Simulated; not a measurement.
# GeCl2 (germanium dichloride) at RPA/ANO-RCC-VTZP (sfX2C, density fitting with def2-universal-jkfit, accuracy low, start density atoms)

Aim: the vertical ionisation energy of GeCl2 (germanium dichloride) at RPA/ANO-RCC-VTZP (sfX2C, density fitting with def2-universal-jkfit, accuracy low, start density atoms), from 2 runs. 

The calculation is run with an electronic-structure code.

12 further runs of the same task are left out: 3 for a known fault of the program, 4 that didn't finish, 5 set aside as unsound or not needed. Runs told in other sessions of the task aren't counted.

**What is known from experiment.**

The values below come from reference works and concern the single bent molecule, in the gas except where a matrix is named.

Gas electron diffraction gives a Ge–Cl bond length of 2.183 Å and a Cl–Ge–Cl angle of 100.3° [2]. Both are thermal averages. Vibrational averaging makes the diffraction distance longer than the equilibrium distance r_e, by roughly 0.01 Å here, so it does not allow a direct test of r_e at the level of thousandths of an ångström.

For the ¹A₁ ground state in the gas, the symmetric stretch ν₁ is 391 cm⁻¹ and the bend ν₂ is 159 cm⁻¹ [3]. Raman spectra of the molecule isolated in solid N₂ at 5 K give ν₁ = 390 cm⁻¹ and ν₃ = 362 cm⁻¹ [4]. The ν₃ value thus belongs to a molecule perturbed by its host and is a looser guide to the free one.

The origin T₀₀ of the transition from ¹A₁ to the triplet ³B₁ lies at 22315.0 cm⁻¹ [3]. It connects vibrational ground levels, so its counterpart is an adiabatic singlet–triplet separation with zero-point energies included, not a vertical excitation.

The enthalpy of formation of the gas from the elements at 298 K is −171 ± 5 kJ/mol [1], which allows a check on energies only to within that margin.

Sources

[1] a printed reference work, on enthalpies of formation of free radicals
[2] a printed reference work, on gas-phase molecular structures, bond lengths and angles
[3] a printed reference work, on spectroscopy of triatomic heavy carbene analogs
[4] a printed reference work, on Raman vibrational frequencies of matrix-isolated small molecules

This is context; the session makes no direct comparison.

### 1 The system as given

GeCl2 has 3 atoms, charge 0, and is taken as a singlet. As SMILES, `Cl[Ge]Cl`. The shape is that of a PBE0-D4/def2-TZVP optimisation.

Bond lengths: Cl1–Ge2 2.182 Å, Ge2–Cl3 2.182 Å. Angles: Cl1–Ge2–Cl3 100.0°.

### 2 The energy at RPA/ANO-RCC-VTZP (sfX2C, density fitting with def2-universal-jkfit, accuracy low, start density atoms)

The input, in.yaml:

```yaml
crystal:
  periodic: [false, false, false]
  atoms:
    - {symbol: Cl, position_ang: [-0.065420, -1.681680, 0.422740]}
    - {symbol: Ge, position_ang: [-0.421210, 0.067170, -0.832020]}
    - {symbol: Cl, position_ang: [0.486630, 1.614500, 0.409270]}
basis:
  gaussian:
    orbitals: ANO-RCC-VTZP
    fitting: {mean_field: def2-universal-jkfit}
hamiltonian:
  xc: hf
correlation:
  method: rpa
  electrons: outside_noble_gas
accuracy: low
output: {orbitals: {seedname: orbitals}}
```

Started as:

```console
$ dft run in.yaml --threads 1 --pin off --max-ram 3480MiB --events-out events.jsonl --progress --plain --runs-dir runs
```

What it wrote:

```text
Warning: RAYON_NUM_THREADS=1 ignored (pool sized by the plan → 1); use --threads N
Functional definition: HF
  name "HF"
  exchange = exact_x
  correlation = 0
522 factors; integrals over basis functions are off by at most 4.4e-1 eV
mean field evaluation 1: about -82151.6693 eV, gradient 1.9e1 eV
mean field evaluation 2: about -82152.6135 eV, gradient 1.2e1 eV
mean field evaluation 4: about -82152.9259 eV, gradient 1.1e0 eV
mean field evaluation 8: about -82152.9347 eV, gradient 1.5e-6 eV
mean field -82152.93466117 eV, -3019.0646635390 hartree, gradient 1.5e-6 eV, S^2 0.000000; 0 other end points of the search recorded, 0 dependent functions left out
24 core orbitals not correlated: weight in the atoms' cores, before any rotation towards them, 0.999 or more for the frozen orbitals, at most 0.001 for the correlated occupied ones
reference -82152.93466117 eV, -3019.0646635390 hartree; 9, 9 occupied and 78, 78 virtual orbitals, 522 factors
Total energy: -82167.32915683 eV, -3019.5936514975 hartree
Relativity: scalar
```

Wall time 2.8 s (1 thread of Intel Xeon Platinum 8488C (Sapphire Rapids), shared host); peak memory 0.16 GiB.

### 3 The doublet cation at the same level

The input, in.yaml:

```yaml
basis:
  gaussian:
    orbitals: ANO-RCC-VTZP
    fitting: {mean_field: def2-universal-jkfit}
crystal:
  periodic: [false, false, false]
  atoms:
    - {symbol: Cl, position_ang: [-0.065420, -1.681680, 0.422740]}
    - {symbol: Ge, position_ang: [-0.421210, 0.067170, -0.832020]}
    - {symbol: Cl, position_ang: [0.486630, 1.614500, 0.409270]}
output: {orbitals: {seedname: orbitals}}
total_charge: 1
magnetization:
  spin_polarized: true
  initial_magnetization: 1
accuracy: low
correlation:
  method: rpa
  electrons: outside_noble_gas
hamiltonian:
  xc: hf
```

Started as:

```console
$ dft run in.yaml --threads 1 --pin off --max-ram 3480MiB --events-out events.jsonl --progress --plain --runs-dir runs
```

What it wrote:

```text
Warning: RAYON_NUM_THREADS=1 ignored (pool sized by the plan → 1); use --threads N
[... 4 set-up lines as earlier in the session ...]
522 factors; integrals over basis functions are off by at most 4.4e-1 eV
mean field evaluation 1: about -82139.6333 eV, gradient 2.3e1 eV
mean field evaluation 2: about -82141.9365 eV, gradient 1.6e1 eV
mean field evaluation 4: about -82143.1670 eV, gradient 1.6e0 eV
mean field evaluation 8: about -82143.2087 eV, gradient 1.2e-6 eV
mean field evaluation 16: about -82143.2059 eV, gradient 2.2e-1 eV
mean field evaluation 32: about -82142.1318 eV, gradient 8.2e-1 eV
mean field -82143.20874141 eV, -3018.7072425801 hartree, gradient 1.2e-6 eV, S^2 0.797233; 5 other end points of the search recorded, 0 dependent functions left out
24 core orbitals not correlated: weight in the atoms' cores, before any rotation towards them, 0.999 or more for the frozen orbitals, at most 0.001 for the correlated occupied ones
reference -82143.20874141 eV, -3018.7072425801 hartree; 9, 8 occupied and 78, 79 virtual orbitals, 522 factors
Total energy: -82156.95740061 eV, -3019.2124964866 hartree
Relativity: scalar
```

Run time: 17 s. Hardware: 1 thread of Intel Xeon Platinum 8488C (Sapphire Rapids), shared host; peak memory 0.24 GiB.

### 4 Outcome

At RPA/ANO-RCC-VTZP (sfX2C, density fitting with def2-universal-jkfit, accuracy low, start density atoms), 24 core orbitals frozen:

| quantity | value |
| --- | --- |
| singlet GeCl2: total energy | -3019.59365 Eh |
| singlet GeCl2: HOMO energy (Hartree–Fock orbitals) | -10.66 eV |
| singlet GeCl2: LUMO energy (Hartree–Fock orbitals) | -0.03 eV |
| singlet GeCl2: HOMO–LUMO gap (Hartree–Fock orbitals) | 10.63 eV |
| singlet GeCl2: RPA correlation energy (valence) | -529.0 mEh |
| doublet cation: total energy | -3019.21250 Eh |
| doublet cation: HOMO energy (Hartree–Fock orbitals) (highest over α and β) | -18.17 eV |
| doublet cation: LUMO energy (Hartree–Fock orbitals) (lowest over α and β) | -8.82 eV |
| doublet cation: RPA correlation energy (valence) | -505.3 mEh |
| doublet cation: ⟨S²⟩ of the reference determinant | 0.797 |
| vertical ionisation energy (to the doublet cation) | 10.372 eV |

Removing an electron at fixed nuclei costs 10.37 eV (239 kcal/mol). The accuracy setting (singlet GeCl2) is loose, so the last digits carry no meaning. The accuracy setting (doublet cation) is loose, so the last digits carry no meaning.
